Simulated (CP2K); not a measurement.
# CF2 (SMILES F[C]F) at PM3

What is the energy change on altering one bond length of CF2 at PM3? 

The calculation is run with CP2K 2026.2.

1 further run of the same task is left out (set aside as unsound or not needed).

**Experimental background.**

Difluorocarbene is a bent triatomic molecule with a singlet ground state, X ¹A₁. The values below are for the gas and come from reference works.

The rotational constants of the ground vibrational level are A₀ = 2.947 cm⁻¹, B₀ = 0.417 cm⁻¹ and C₀ = 0.365 cm⁻¹ [6], which make the molecule a nearly prolate asymmetric top. The F–C–F angle is 104.9° in the r₀ structure [6], an effective geometry that includes zero-point motion. The electric dipole moment is given as 0.47 D [4] and 0.46 D [5].

The enthalpy of formation from the elements, derived from a photoionization onset, is −199.7 ± 5.6 kJ/mol at 0 K and −199.2 ± 5.6 kJ/mol at 298 K [1]. Another compiled value at 298 K is −194.1 ± 9.2 kJ/mol [3], which agrees within the uncertainties. An old value for 0 K, −43.6 ± 1.5 kcal/mol [2], or about −180 kJ/mol, is less negative than later work indicates, and its stated uncertainty should not be relied on. In a comparison made through atomization energies, the zero-point energy of CF₂, roughly 18 kJ/mol, has to be subtracted from the static binding energy; it is larger than any of these uncertainties.

The electron affinity is listed as 0.165 ± 0.01 eV [8]. This is an older value, and later work gives about 0.18 eV.

In fluorocarbon plasmas, CF₂ has been detected by laser-induced fluorescence with excitation at 226 nm in the A ¹B₁ ← X ¹A₁ system [7]. That wavelength pumps a high vibronic band. It is neither the absorption maximum nor the band origin, which lies near 270 nm, and so is not a vertical or adiabatic excitation energy.

Sources

[1] a printed reference work, on dissociative photoionization thermochemistry of fluorinated ethenes
[2] a printed reference work, on enthalpies of formation of small gas molecules
[3] a printed reference work, on heats of formation of free radicals
[4] a printed reference work, on electric dipole moments of small molecules
[5] a printed reference work, on gas-phase electric dipole moments of small molecules
[6] a printed reference work, on rotational constants and geometry of small molecules
[7] a printed reference work, on laser-induced fluorescence detection of plasma species
[8] a printed reference work, on electron affinities of molecules and radicals

The runs below aren't set against these values.

## 1. The structure to begin with

CF2 has 3 atoms, charge 0, and is taken as a singlet. As SMILES, `F[C]F`. The coordinates come from a PBE0-D4/def2-TZVP relaxation.

Bond lengths: F1–C2 1.296 Å, C2–F3 1.296 Å. Angles: F1–C2–F3 104.7°.

## 2. The energy at PM3

molecule.inp

```
&FORCE_EVAL
  METHOD QUICKSTEP
  &DFT
    CHARGE 0
    MULTIPLICITY 1
    &QS
      METHOD PM3
      EPS_DEFAULT 1.0E-10
      &SE
        &COULOMB
          CUTOFF [angstrom] 50
          RC_RANGE [angstrom] 0
        &END COULOMB
        &EXCHANGE
          CUTOFF [angstrom] 50
          RC_RANGE [angstrom] 0
        &END EXCHANGE
      &END SE
    &END QS
    &POISSON
      PERIODIC NONE
      POISSON_SOLVER ANALYTIC
    &END POISSON
    &SCF
      SCF_GUESS ATOMIC
      EPS_SCF 1.0E-07
      MAX_SCF 80
      ADDED_MOS 4
      &DIAGONALIZATION
        ALGORITHM STANDARD
      &END DIAGONALIZATION
      &MIXING
        METHOD DIRECT_P_MIXING
        ALPHA 0.4
      &END MIXING
    &END SCF
    &PRINT
      &MOMENTS
        PERIODIC F
        REFERENCE COM
        MAX_MOMENT 1
      &END MOMENTS
      &MO ON
        ENERGIES T
        OCCUPATION_NUMBERS T
        NDIGITS 6
        &EACH
          QS_SCF 0
        &END EACH
        ADD_LAST NUMERIC
      &END MO
      &HIRSHFELD OFF
      &END HIRSHFELD
    &END PRINT
  &END DFT
  &SUBSYS
    &CELL
      ABC [angstrom] 13.1 13.6 12.7
      PERIODIC NONE
    &END CELL
    &COORD
      SCALED T
      F    0.53621832   0.55971691   0.52906890
      C    0.54125878   0.46486912   0.52068701
      F    0.45874122   0.44028309   0.47093110
    &END COORD
  &END SUBSYS
&END FORCE_EVAL

&GLOBAL
  PROJECT molecule
  RUN_TYPE ENERGY
  PRINT_LEVEL MEDIUM
&END GLOBAL
```

The run is started by

```sh
$ OMP_NUM_THREADS=1 cp2k.psmp molecule.inp > molecule.out
```

The log of the run:

```text
CP2K| version string:                                       CP2K version 2026.2
[...]
 GLOBAL| Method name                                                        CP2K
[...]
 GLOBAL| Run type                                                         ENERGY
[...]
 *** WARNING in qs_environment.F:2210 :: More added MOs requested than     ***
 *** available. The full set of unoccupied MOs will be used. Use           ***
 *** 'ADDED_MOS -1' to always use all available MOs and to get rid of this ***
[...]
                             - Atoms:                                          3
[...]
                             - Spherical basis functions:                     12
[...]
 Number of electrons:                                                         18
[...]
     1 P_Mix/Diag. 0.40E+00    0.0     0.86328311       -34.2877326124 -3.43E+01
[...]
    15 DIIS/Diag.  0.13E-06    0.0     0.00000009       -36.6550463536 -1.98E-12
  *** SCF run converged in    15 steps ***
  Core-core repulsion energy [eV]:                            740.72300822456680
  Core Hamiltonian energy [eV]:                             -1715.67406260824941
  Two-electron integral energy [eV]:                          -44.96696445038803
  Electronic energy [eV]:                                   -1738.15754483344335
  Total energy [eV]:                                         -997.43453660887656
  Atomic reference energy [eV]:                               995.31304191470031
  Heat of formation [kcal/mol]:                               -48.92283374631793
[...]
 SE_DIPOLE| Moment [Debye]          0.35231886      -0.29353239       0.16139653
 SE_DIPOLE| Derivative [a.u.]       0.00000000       0.00000000       0.00000000
 ENERGY| Total FORCE_EVAL ( QS ) energy [hartree]            -36.655046353644202
[...]
```

It took 0.22 s on 1 thread of Arm Neoverse V2, shared host.

## 3. The distorted shape

molecule.inp

```
&FORCE_EVAL
   METHOD QUICKSTEP
   &DFT
      CHARGE 0
      MULTIPLICITY 1
      &QS
         METHOD PM3
         EPS_DEFAULT 1.0E-10
         &SE
            &COULOMB
               CUTOFF [angstrom] 50
               RC_RANGE [angstrom] 0
            &END COULOMB
            &EXCHANGE
               CUTOFF [angstrom] 50
               RC_RANGE [angstrom] 0
            &END EXCHANGE
         &END SE
      &END QS
      &POISSON
         PERIODIC NONE
         POISSON_SOLVER ANALYTIC
      &END POISSON
      &SCF
         SCF_GUESS ATOMIC
         EPS_SCF 1.0E-07
         MAX_SCF 80
         ADDED_MOS 4
         &DIAGONALIZATION
            ALGORITHM STANDARD
         &END DIAGONALIZATION
         &MIXING
            METHOD DIRECT_P_MIXING
            ALPHA 0.4
         &END MIXING
      &END SCF
      # extra output
      &PRINT
         &MOMENTS
            PERIODIC F
            REFERENCE COM
            MAX_MOMENT 1
         &END MOMENTS
         &MO ON
            ENERGIES T
            OCCUPATION_NUMBERS T
            NDIGITS 6
            &EACH
               QS_SCF 0
            &END EACH
            ADD_LAST NUMERIC
         &END MO
         &HIRSHFELD OFF
         &END HIRSHFELD
      &END PRINT
   &END DFT
   &SUBSYS
      # box in angstrom
      &CELL
         ABC [angstrom] 13.6 13.8 13.1
         PERIODIC NONE
      &END CELL
      &COORD
         SCALED T
         F    0.55475768   0.56490888   0.54024042
         C    0.55961283   0.47143569   0.53211447
         F    0.44038717   0.43509112   0.45975958
      &END COORD
   &END SUBSYS
&END FORCE_EVAL
&GLOBAL
   PROJECT_NAME molecule
   RUN_TYPE ENERGY
   PRINT_LEVEL MEDIUM
&END GLOBAL
```

The run is started by

```sh
$ OMP_NUM_THREADS=1 cp2k.psmp -i molecule.inp > molecule.out 2>&1
```

The log of the run:

```text
CP2K| version string:                                       CP2K version 2026.2
[...]
 GLOBAL| Method name                                                        CP2K
[...]
 GLOBAL| Run type                                                         ENERGY
[...]
 *** WARNING in qs_environment.F:2210 :: More added MOs requested than     ***
 *** available. The full set of unoccupied MOs will be used. Use           ***
 *** 'ADDED_MOS -1' to always use all available MOs and to get rid of this ***
[...]
                             - Atoms:                                          3
[...]
                             - Spherical basis functions:                     12
[...]
 Number of electrons:                                                         18
[...]
     1 P_Mix/Diag. 0.40E+00    0.0     0.92902114       -34.5969921140 -3.46E+01
[...]
    22 DIIS/Diag.  0.69E-07    0.0     0.00000009       -36.5130300388 -7.11E-14
  *** SCF run converged in    22 steps ***
  Core-core repulsion energy [eV]:                            640.27636976332383
  Core Hamiltonian energy [eV]:                             -1723.84764982749084
  Two-electron integral energy [eV]:                          180.00240782505631
  Electronic energy [eV]:                                   -1633.84644591496271
  Total energy [eV]:                                         -993.57007615163877
  Atomic reference energy [eV]:                               995.31304191470031
  Heat of formation [kcal/mol]:                                40.19374853298590
[...]
 SE_DIPOLE| Moment [Debye]         -2.89131794      -1.58640862      -1.76676167
 SE_DIPOLE| Derivative [a.u.]       0.00000000       0.00000000       0.00000000
 ENERGY| Total FORCE_EVAL ( QS ) energy [hartree]            -36.513030038795641
[...]
```

Wall time 0.22 s (1 thread of Arm Neoverse V2, shared host).

## 4. Results

Level: PM3.

```
                                                         quantity           value
                                        first shape: total energy    -36.65505 Eh
                                       first shape: dipole moment          0.49 D
                                         first shape: HOMO energy       -11.64 eV
                                         first shape: LUMO energy        -1.08 eV
                                       first shape: HOMO–LUMO gap        10.56 eV
                                   first shape: heat of formation  -48.9 kcal/mol
                                    distorted shape: total energy    -36.51303 Eh
                                   distorted shape: dipole moment          3.74 D
                                     distorted shape: HOMO energy       -11.64 eV
                                     distorted shape: LUMO energy        -2.25 eV
                                   distorted shape: HOMO–LUMO gap         9.39 eV
                               distorted shape: heat of formation   40.2 kcal/mol
energy change with the C2–F3 bond stretched from 1.296 to 1.944 Å        3.864 eV
```

**Reading.** One bond (distorted shape) is far stretched, which a spin-restricted single reference describes badly. With the C2–F3 bond stretched from 1.296 to 1.944 Å the energy rises by 3.86 eV (89 kcal/mol). The first shape isn't relaxed at this level, so the change isn't measured from a minimum. A restricted reference can't describe the breaking bond well at this length.
